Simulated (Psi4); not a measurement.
# MP3/cc-pVTZ run of AsH3 (arsine)

What is the vertical ionisation energy of AsH3 (arsine) at MP3/cc-pVTZ? 

Program for the calculation: Psi4 1.11.

3 further runs of the same task are left out: 1 that didn't finish, 2 set aside as unsound or not needed.

**What is known from experiment.**

The values below, all compiled in reference works, refer to gaseous AsH₃ unless AsD₃ is named. The equilibrium As–H distance from microwave and infrared spectroscopy is 1.511 Å, with an equilibrium H–As–H angle of 92.1° [7]; this geometry is the direct counterpart of an optimised structure. Other compiled distances are 152 pm [6] and 1.5192 ± 0.002 Å, the latter being the lower end of a reported range [5]. Other values for the angle are 91.8° [8] and 91.6° [9]. A rotational constant of 3.723 cm⁻¹ is also listed [15], but it is an old value and lies below the usual B₀, near 3.75 cm⁻¹. The dipole moment is given as 0.22 D [13], which agrees with the usual value, and as 0.20 D [14], which is slightly low. The ⁷⁵As quadrupole coupling constant e²Qq is −160.1 ± 0.4 MHz in AsH₃ and −165.9 ± 0.4 MHz in AsD₃ [13]. Both are old values, and later work on AsH₃ gives a magnitude larger by roughly 2 to 3 MHz, well outside the quoted uncertainty.

The fundamentals of AsH₃ are listed as ν₁ = 2116, ν₂ = 905, ν₃ = 2123 and ν₄ = 1003 cm⁻¹ [13]. A second set, from infrared and Raman spectra of the gas, has ν₁ = 2122, ν₂ = 906 and ν₄ = 1005 cm⁻¹ [12]. For ν₁ the lower value is the closer to modern work, while both values of ν₄ are a few cm⁻¹ too high. For AsD₃ the fundamentals are ν₁ = 1523, ν₂ = 660, ν₃ = 1529 and ν₄ = 714 cm⁻¹ [13]. Anharmonicity matters most for the stretches: harmonic frequencies should lie above the observed ones by roughly 90 cm⁻¹ in AsH₃ and by about half as much in AsD₃. Ultraviolet photoelectron spectroscopy gives two sets of energies for ionisation from the 2a₁ orbital, which leaves the ion in its ²A₁ state. The adiabatic values are 9.89 ± 0.01 and 10.06 ± 0.03 eV, and the vertical ones 10.51 ± 0.01 and 10.58 ± 0.02 eV [11]. The adiabatic pair thus differs by 0.17 eV, far more than the stated uncertainties. For the ²E ion state the adiabatic and vertical energies are 11.9 ± 0.1 and 12.9 ± 0.1 eV [11]. The ultraviolet absorption of the neutral molecule has a maximum at 183 nm [10]. The enthalpy of formation from the elements at 298 K is 15.88 kcal/mol [1], also given as 15.9 kcal/mol [2]; at 0 K it is 17.70 kcal/mol [3]. The standard molar entropy at 298.15 K is 222.78 J/(mol K) [4]. The dissociation energy of the H₂As–H bond is listed as 319.2 kJ/mol [10], which is best read as a bond enthalpy near room temperature. A static well depth would be higher by roughly 20 kJ/mol, mainly because zero-point energy is lost when the bond breaks.

Sources

[1] a printed reference work, on standard thermochemical properties of inorganic compounds
[2] a printed reference work, on standard thermodynamic properties of elements and inorganic compounds
[3] a printed reference work, on standard thermochemical data for arsenic and barium compounds
[4] a printed reference work, on thermodynamic functions of common elements and compounds
[5] a printed reference work, on bonding and structure of organoarsenic and organoantimony compounds
[6] a printed reference work, on bonding and hybridisation in main-group hydrides
[7] a printed reference work, on gas-phase structures of small inorganic molecules
[8] a printed reference work, on bond lengths and angles of gas-phase molecules
[9] a printed reference work, on XH stretching frequencies of simple hydrides
[10] a printed reference work, on structure and properties of AH3 type molecules
[11] a printed reference work, on ultraviolet photoelectron ionization energies of small molecules
[12] a printed reference work, on spectroscopy and analysis of organoarsenic and related compounds
[13] a printed reference work, on properties of arsenic, antimony and bismuth trihydrides
[14] a printed reference work, on dipole moments and liquid properties of inorganic substances
[15] a printed reference work, on rotational constants and geometries of four-atomic molecules

This is context; the session makes no direct comparison.

## 1. The molecule

AsH3 has 4 atoms, charge 0, and is taken as a singlet. As SMILES, `[AsH3]`. The coordinates come from a PBE0-D4/def2-TZVP relaxation.

Bond lengths: As1–H2 1.522 Å, As1–H3 1.522 Å, As1–H4 1.522 Å. Angles: H2–As1–H3 92.0°, H2–As1–H4 92.0°, H3–As1–H4 92.0°.

## 2. A single-point energy at MP3/cc-pVTZ

input.json

```json
{
  "schema_name": "qcschema_input",
  "schema_version": 1,
  "molecule": {
    "schema_name": "qcschema_molecule",
    "schema_version": 2,
    "symbols": ["As", "H", "H", "H"],
    "geometry": [-0.4078029, 0.92143046, -0.65384524, 0.66121517, 1.19109438, 2.00197586, -2.0182275, -1.33320178, 0.11546227, 1.76481523, -0.77951203, -1.46359288],
    "molecular_charge": 0,
    "molecular_multiplicity": 1,
    "fix_symmetry": "c1",
    "fix_com": true,
    "fix_orientation": true
  },
  "driver": "energy",
  "model": {
    "method": "mp3",
    "basis": "cc-pVTZ"
  },
  "keywords": {
    "puream": true,
    "e_convergence": 1e-09,
    "d_convergence": 1e-08,
    "scf_type": "pk",
    "num_frozen_docc": 9,
    "mp_type": "conv"
  }
}
```

Command:

```bash
$ psi4 --qcschema input.json -n 1 --memory 1600MB
```

stdout, cut to the lines that bear on the results:

```text
[...]
  Running in c1 symmetry.
[...]
  Nuclear repulsion =   35.153177912119602
[...]
  Multiplicity = 1
[...]
  Nalpha       = 18
  Nbeta        = 18
[...]
    Number of basis functions: 85
[...]
   @RHF iter   1: -2235.12870006692447   -2.94741e+00   2.13088e-02 ADIIS/DIIS
[...]
   @RHF iter  10: -2235.97338561416882   -1.36424e-12   3.76173e-09 DIIS
[...]
    Orbital Energies [Eh]
    ---------------------
    Doubly Occupied:
       1A   -432.571805     2A    -56.296153     3A    -50.140825
       4A    -50.140825     5A    -50.140171     6A     -8.018915
       7A     -5.873308     8A     -5.873308     9A     -5.869756
      10A     -2.107643    11A     -2.107643    12A     -2.103238
      13A     -2.103238    14A     -2.100361    15A     -0.830167
      16A     -0.494782    17A     -0.494777    18A     -0.381575
[...]
  @RHF Final Energy: -2235.97338561416882
   => Energetics <=
    Nuclear Repulsion Energy =             35.1531779121196024
    One-Electron Energy =               -3186.9561447587825569
    Two-Electron Energy =                 915.8295812324939789
    Total Energy =                      -2235.9733856141688193
[...]
 Multipole Moments:
 ------------------------------------------------------------------------------------
     Multipole            Electronic (a.u.)      Nuclear  (a.u.)        Total (a.u.)
 ------------------------------------------------------------------------------------
 L = 1.  Multiply by 2.5417464519 to convert [e a0] to [Debye]
 Dipole X            :         13.0963240          -13.0496928            0.0466312
 Dipole Y            :        -29.5910065           29.4855857           -0.1054208
 Dipole Z            :         20.9978480          -20.9230477            0.0748004
 Magnitude           :                                                    0.1374158
[...]
	SCS-MP2 Total Energy (a.u.)        : -2236.20430340669463
	SOS-MP2 Total Energy (a.u.)        : -2236.20390535426532
[...]
	SOS-PI-MP2 Total Energy (a.u.)     : -2236.22163764196512
[...]
	MP2 Total Energy (a.u.)            : -2236.20509951155145
[...]
	SCS-MP3 Total Energy (a.u.)        : -2236.20862029099953
[...]
	MP3 Total Energy (a.u.)            : -2236.22236704877150
[...]
```

The result, in JSON:

```text
{
 "driver": "energy",
 "model": {
  "method": "mp3",
  "basis": "cc-pVTZ"
 },
 "success": true,
 "return_result": -2236.2223670487715,
 "properties": {
  "calcinfo_nbasis": 85,
  "calcinfo_nmo": 85,
  "calcinfo_nalpha": 18,
  "calcinfo_nbeta": 18,
  "calcinfo_natom": 4,
  "nuclear_repulsion_energy": 35.1531779121196,
  "return_energy": -2236.2223670487715,
  "scf_one_electron_energy": -3186.9561447587826,
  "scf_two_electron_energy": 915.829581232494,
  "scf_dipole_moment": [0.0466312468854273, -0.10542078275686251, 0.07480035514750583],
  "scf_total_energy": -2235.973385614169,
  "scf_iterations": 10,
  "mp2_same_spin_correlation_energy": -0.05439102038514764,
  "mp2_opposite_spin_correlation_energy": -0.17732287699744304,
  "mp2_singles_energy": 0.0,
  "mp2_doubles_energy": -0.23171389738259068,
  "mp2_correlation_energy": -0.23171389738263315,
  "mp2_total_energy": -2236.2050995115515
 }
}
```

It took 15 s on 1 thread of Intel Xeon 6975P-C (Granite Rapids), shared host; peak memory 1.1 GiB.

## 3. The doublet cation

run.py

```python
import psi4

psi4.set_memory('1600 MB')
psi4.set_num_threads(1)
psi4.set_output_file('output.dat', False)

molecule = psi4.geometry("""
1 2
As    -0.215800     0.487600    -0.346000
H      0.349900     0.630300     1.059400
H     -1.068000    -0.705500     0.061100
H      0.933900    -0.412500    -0.774500
units angstrom
symmetry c1
""")

psi4.set_options({
    'basis': 'cc-pVTZ',
    'reference': 'uhf',
    'puream': True,
    'e_convergence': 1e-09,
    'd_convergence': 1e-08,
    'scf_type': 'pk',
    'num_frozen_docc': 9,
    'maxiter': 100,
    'mp_type': 'conv',
})

e_tot = psi4.energy("mp3")
print(f'mp3 energy: {e_tot:.10f} Eh')
for k, v in sorted(psi4.core.scalar_variables().items()):
    print(f'{k:45s} {v:18.10f}')
```

Command:

```bash
$ python run.py
```

output.dat, cut to the lines that bear on the results:

```text
[...]
  Running in c1 symmetry.
[...]
  Nuclear repulsion =   35.153177936618192
[...]
  Multiplicity = 2
[...]
  Nalpha       = 18
  Nbeta        = 17
[...]
    Number of basis functions: 85
[...]
   @UHF iter   1: -2235.01121106055507   -2.82992e+00   1.95434e-02 DIIS/ADIIS
[...]
   @UHF iter  12: -2235.62737434322480   -2.22826e-11   7.96618e-09 DIIS
[...]
   @S^2 Observed:                7.551004306E-01
[...]
  @UHF Final Energy: -2235.62737434322480
   => Energetics <=
    Nuclear Repulsion Energy =             35.1531779366181922
    One-Electron Energy =               -3175.2465817448710368
    Two-Electron Energy =                 904.4660294650278729
    Total Energy =                      -2235.6273743432248011
  UHF NO Occupations:
  HONO-2 :   16  A 1.9996938
  HONO-1 :   17  A 1.9981273
[...]
 Multipole Moments:
 ------------------------------------------------------------------------------------
     Multipole            Electronic (a.u.)      Nuclear  (a.u.)        Total (a.u.)
 ------------------------------------------------------------------------------------
 L = 1.  Multiply by 2.5417464519 to convert [e a0] to [Debye]
 Dipole X            :         -0.8181651            0.8719188            0.0537537
 Dipole Y            :          1.8487435           -1.9702011           -0.1214576
 Dipole Z            :         -1.3118052            1.3979791            0.0861739
 Magnitude           :                                                    0.1583267
[...]
	SCS-MP2 Total Energy (a.u.)        : -2235.82373576780856
	SOS-MP2 Total Energy (a.u.)        : -2235.82329643466801
[...]
	SOS-PI-MP2 Total Energy (a.u.)     : -2235.83836736477906
[...]
	MP2 Total Energy (a.u.)            : -2235.82461443408874
[...]
	SCS-MP3 Total Energy (a.u.)        : -2235.82772114563522
[...]
	MP3 Total Energy (a.u.)            : -2235.84055594539586
[...]
```

It took 17 s on 1 thread of Intel Xeon 6975P-C (Granite Rapids), shared host; peak memory 1.1 GiB.

## 4. What came out

Level: MP3/cc-pVTZ, 9 core orbitals frozen.

| quantity | value |
| --- | --- |
| singlet AsH3: total energy | -2236.22237 Eh |
| singlet AsH3: HOMO energy (Hartree–Fock orbitals) | -10.38 eV |
| singlet AsH3: LUMO energy (Hartree–Fock orbitals) | 3.57 eV |
| singlet AsH3: HOMO–LUMO gap (Hartree–Fock orbitals) | 13.96 eV |
| singlet AsH3: correlation energy (9 core orbitals frozen) | -249.0 mEh |
| doublet cation: total energy | -2235.84056 Eh |
| doublet cation: HOMO energy (Hartree–Fock orbitals) (highest over α and β) | -20.29 eV |
| doublet cation: LUMO energy (Hartree–Fock orbitals) (lowest over α and β) | -8.56 eV |
| doublet cation: correlation energy (9 core orbitals frozen) | -213.2 mEh |
| doublet cation: ⟨S²⟩ of the reference determinant | 0.755 |
| vertical ionisation energy (to the doublet cation) | 10.390 eV |

**Reading.** Removing an electron at fixed nuclei costs 10.39 eV (240 kcal/mol).
